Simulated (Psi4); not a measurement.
# SiH2 (SMILES [SiH2]) at SVWN5/aug-cc-pVTZ

What is the vertical electron affinity of SiH2 at SVWN5/aug-cc-pVTZ? 

Program for the calculation: Psi4 1.11.

1 further run of the same task is left out (set aside as unsound or not needed).

**Experimental background.**

Silylene is a bent molecule with a singlet ground state, in which silicon keeps a lone pair of largely s character and binds the two hydrogens mainly through its p orbitals, so that the H–Si–H angle lies close to a right angle. Reference works give this angle as 92.5° [1] and, for the effective r₀ structure, 92.1° [4]; the Si–H bond length is given as 0.1516 nm [1].

The compiled rotational constants of the ground vibrational level are A₀ = 8.096 cm⁻¹, B₀ = 7.021 cm⁻¹ and C₀ = 3.700 cm⁻¹ [4]. Zero-point motion lowers them slightly, by roughly 2% or less, from the constants of the static equilibrium geometry.

The lone pair also governs the lowest singlet excitation, Ã ¹B₁ ← X̃¹A₁, which promotes one of its electrons into the empty out-of-plane p orbital. Laser-induced fluorescence in silane or disilane plasmas uses excitation at 580 nm [5]. This wavelength pumps a single vibronic band, and is neither an absorption maximum nor a vertical excitation energy.

For the energy of forming the molecule from the elements, a reference work gives an enthalpy of 273 ± 2 kJ/mol for the singlet at 298 K [3]. Older compiled values are lower: kinetic work is quoted at 243, 248, 254 ± 5 and 256 ± 5 kJ/mol [1], and another compilation gives 245.2 ± 15 kJ/mol at 298 K [2]. Later work supports a value near 273 kJ/mol, which is therefore the one to set beside a calculation. The comparison requires the singlet state, since the triplet lies well above it. As compiled figures, these values suit a general check of structure and energetics better than a fine test of method.

Sources

[1] a printed reference work, on structures and heats of formation of silylenes
[2] a printed reference work, on heats of formation of free radicals
[3] a printed reference work, on enthalpies of formation of free radicals
[4] a printed reference work, on rotational constants and geometry of small molecules
[5] a printed reference work, on laser-induced fluorescence detection of plasma species

The runs below aren't set against these values.

## (1) The molecule

SiH2 has 3 atoms, charge 0, and is taken as a singlet. SMILES: `[SiH2]`. Geometry: relaxed at PBE0-D4/def2-TZVP.

Bond lengths: Si1–H2 1.525 Å, Si1–H3 1.525 Å. Angles: H2–Si1–H3 91.2°.

## (2) A single-point energy at SVWN5/aug-cc-pVTZ

Input file job.py:

```python
import psi4

psi4.set_memory(2200000000)
psi4.set_num_threads(1)
psi4.set_output_file('output.dat', False)

m = psi4.geometry("""
0 1
Si    -0.491200     0.468600    -0.213600
H      0.840300     0.578600     0.522500
H     -0.349100    -1.047200    -0.308900
symmetry c1
""")

psi4.set_options({
    'basis': 'aug-cc-pVTZ',
    'puream': True,
    'e_convergence': 1e-09,
    'd_convergence': 1e-08,
    'scf_type': 'pk',
    'dft_radial_points': 99,
    'dft_spherical_points': 590,
})

energy_value, wavefunction = psi4.energy("scf", dft_functional={"name": "SVWN5", "x_functionals": {"LDA_X": {}}, "c_functionals": {"LDA_C_VWN": {}}}, molecule=m, return_wfn=True)
psi4.oeprop(wavefunction, "DIPOLE", "QUADRUPOLE", "WIBERG_LOWDIN_INDICES")
print(f'scf energy: {energy_value:.10f} Eh')
for k, v in sorted(psi4.core.scalar_variables().items()):
    print(f'{k:45s} {v:18.10f}')
```

On the command line:

```bash
$ python job.py
```

output.dat:

```text
[...]
  Running in c1 symmetry.
[...]
  Nuclear repulsion =    9.956246036569164
[...]
  Multiplicity = 1
[...]
  Nalpha       = 8
  Nbeta        = 8
[...]
    Number of basis functions: 96
[...]
   @RKS iter   1:  -289.37229368973345   -2.69556e-01   3.35717e-03 DIIS/ADIIS
[...]
   @RKS iter   9:  -289.43215916646437   -1.64846e-12   9.30137e-10 DIIS
[...]
    Orbital Energies [Eh]
    ---------------------
    Doubly Occupied:
       1A    -65.167435     2A     -5.049041     3A     -3.498519
       4A     -3.487217     5A     -3.484316     6A     -0.464671
       7A     -0.291942     8A     -0.216848
[...]
  @RKS Final Energy:  -289.43215916646437
   => Energetics <=
    Nuclear Repulsion Energy =              9.9562460365691638
    One-Electron Energy =                -421.6450471211314266
    Two-Electron Energy =                 142.5884713367509562
    DFT Exchange-Correlation Energy =     -20.3318294186530437
    Empirical Dispersion Energy =           0.0000000000000000
    VV10 Nonlocal Energy =                  0.0000000000000000
    Total Energy =                       -289.4321591664643734
[...]
 Multipole Moments:
 ------------------------------------------------------------------------------------
     Multipole            Electronic (a.u.)      Nuclear  (a.u.)        Total (a.u.)
 ------------------------------------------------------------------------------------
 L = 1.  Multiply by 2.5417464519 to convert [e a0] to [Debye]
 Dipole X            :         -1.3427916            1.3986185            0.0558268
 Dipole Y            :          1.1851748           -1.2344223           -0.0492475
 Dipole Z            :         -0.0000000            0.0000000           -0.0000000
 Magnitude           :                                                    0.0744443
 L = 2.  Multiply by 1.3450342976 to convert [e a0^2] to [Debye ang]
 Quadrupole XX       :        -20.6730209            7.8384855          -12.8345355
 Quadrupole XY       :          0.1266473            0.5657881            0.6924353
[...]
```

On the terminal:

```text
scf energy: -289.4321591665 Eh
CURRENT ENERGY                                   -289.4321591665
CURRENT REFERENCE ENERGY                         -289.4321591665
DD SOLVATION ENERGY                                 0.0000000000
DFT FUNCTIONAL TOTAL ENERGY                      -289.4321591665
DFT TOTAL ENERGY                                 -289.4321591665
DFT VV10 ENERGY                                     0.0000000000
DFT XC ENERGY                                     -20.3318294187
GRID ELECTRONS ALPHA                                8.0000001540
GRID ELECTRONS BETA                                 8.0000001540
GRID ELECTRONS TOTAL                               16.0000003080
NUCLEAR REPULSION ENERGY                            9.9562460366
ONE-ELECTRON ENERGY                              -421.6450471211
PCM POLARIZATION ENERGY                             0.0000000000
PE ENERGY                                           0.0000000000
SCF ITERATION ENERGY                             -289.4321591665
SCF ITERATIONS                                      9.0000000000
SCF TOTAL ENERGY                                 -289.4321591665
TWO-ELECTRON ENERGY                               142.5884713368
XC GRID RADIAL POINTS                              99.0000000000
XC GRID SPHERICAL POINTS                          590.0000000000
XC GRID TOTAL POINTS                           171163.0000000000
```

Run time: 6 s. Hardware: 1 thread of Intel Xeon 6975P-C (Granite Rapids), shared host; peak memory 0.68 GiB.

## (3) The doublet anion: energy and gradient at USVWN5/aug-cc-pVTZ

Input file calc.py:

```python
import psi4

psi4.set_memory(2200000000)
psi4.set_num_threads(1)
psi4.set_output_file('output.dat', False)

mol = psi4.geometry("""
-1 2
Si    -0.92823347     0.88552566    -0.40364550
H      1.58793686     1.09339554     0.98738190
H     -0.65970339    -1.97892120    -0.58373640
units bohr
symmetry c1
""")

psi4.set_options({
    'basis': 'aug-cc-pVTZ',
    'reference': 'uks',
    'puream': True,
    'e_convergence': 1e-09,
    'd_convergence': 1e-08,
    'scf_type': 'pk',
    'dft_radial_points': 99,
    'dft_spherical_points': 590,
    'maxiter': 100,
})

energy_value, wavefunction = psi4.gradient("scf", dft_functional={"name": "SVWN5", "x_functionals": {"LDA_X": {}}, "c_functionals": {"LDA_C_VWN": {}}}, return_wfn=True)
print('gradient / Eh bohr^-1')
print(energy_value.np.round(6))
print(f'energy = {wavefunction.energy():.10f} Eh')
```

On the command line:

```bash
$ python calc.py
```

output.dat:

```text
[...]
  Running in c1 symmetry.
[...]
  Nuclear repulsion =    9.956246047361175
[...]
  Multiplicity = 2
[...]
  Nalpha       = 9
  Nbeta        = 8
[...]
    Number of basis functions: 96
[...]
   @UKS iter   1:  -289.29102976605753   -1.88292e-01   5.11447e-03 DIIS/ADIIS
[...]
   @UKS iter  11:  -289.48017258629773   -3.12639e-12   8.53743e-09 DIIS
[...]
   @S^2 Observed:                7.524051689E-01
[...]
    Orbital Energies [Eh]
    ---------------------
    Alpha Occupied:
       1A    -64.906859     2A     -4.790914     3A     -3.235662
       4A     -3.231318     5A     -3.229013     6A     -0.236078
       7A     -0.073373     8A      0.000304     9A      0.051618
    Alpha Virtual:
      10A      0.103938    11A      0.132960    12A      0.136276
      13A      0.140781    14A      0.145293    15A      0.199587
      16A      0.209877    17A      0.211519    18A      0.212337
      19A      0.214975    20A      0.215543    21A      0.314030
      22A      0.318856    23A      0.329292    24A      0.330152
      25A      0.367844    26A      0.369950    27A      0.381882
[...]
  @UKS Final Energy:  -289.48017258629773
   => Energetics <=
    Nuclear Repulsion Energy =              9.9562460473611747
    One-Electron Energy =                -425.6268555585245963
    Two-Electron Energy =                 146.7014863118465655
    DFT Exchange-Correlation Energy =     -20.5110493869808330
    Empirical Dispersion Energy =           0.0000000000000000
    VV10 Nonlocal Energy =                  0.0000000000000000
    Total Energy =                       -289.4801725862977264
[...]
 Multipole Moments:
 ------------------------------------------------------------------------------------
     Multipole            Electronic (a.u.)      Nuclear  (a.u.)        Total (a.u.)
 ------------------------------------------------------------------------------------
 L = 1.  Multiply by 2.5417464519 to convert [e a0] to [Debye]
 Dipole X            :         -1.3826402            1.3986185            0.0159783
 Dipole Y            :          1.2203544           -1.2344223           -0.0140679
 Dipole Z            :         -0.0000000            0.0000000           -0.0000000
 Magnitude           :                                                    0.0212887
[...]
  -Total Gradient:
     Atom            X                  Y                   Z
    ------   -----------------  -----------------  -----------------
       1        0.008938669281    -0.007881473472     0.000000000000
       2       -0.008901791861    -0.001076966623     0.000000000000
       3       -0.000037074526     0.008958614904    -0.000000000000
[...]
```

The script printed:

```text
gradient / Eh bohr^-1
[[ 8.939e-03 -7.881e-03  0.000e+00]
 [-8.902e-03 -1.077e-03  0.000e+00]
 [-3.700e-05  8.959e-03 -0.000e+00]]
energy = -289.4801725863 Eh
```

Wall time 13 s (1 thread of Intel Xeon 6975P-C (Granite Rapids), shared host); peak memory 0.68 GiB.

## (4) What came out

At SVWN5/aug-cc-pVTZ:

| quantity | value |
| --- | --- |
| singlet SiH2: total energy | -289.43216 Eh |
| singlet SiH2: dipole moment | 0.19 D |
| singlet SiH2: HOMO energy | -5.90 eV |
| singlet SiH2: LUMO energy | -4.26 eV |
| singlet SiH2: HOMO–LUMO gap | 1.64 eV |
| doublet anion: total energy | -289.48017 Eh |
| doublet anion: HOMO energy (highest over α and β) | 1.40 eV |
| doublet anion: LUMO energy (lowest over α and β) | 2.21 eV |
| doublet anion: ⟨S²⟩ | 0.752 |
| doublet anion: largest force on an atom | 0.613 eV/Å |
| vertical electron affinity (to the doublet anion) | 1.307 eV |

At fixed nuclei the extra electron is bound by 1.31 eV (30 kcal/mol). The HOMO (doublet anion) lies at positive energy, 1.40 eV, as semi-local functionals often give for anions; only total energies tell whether the electron is bound.
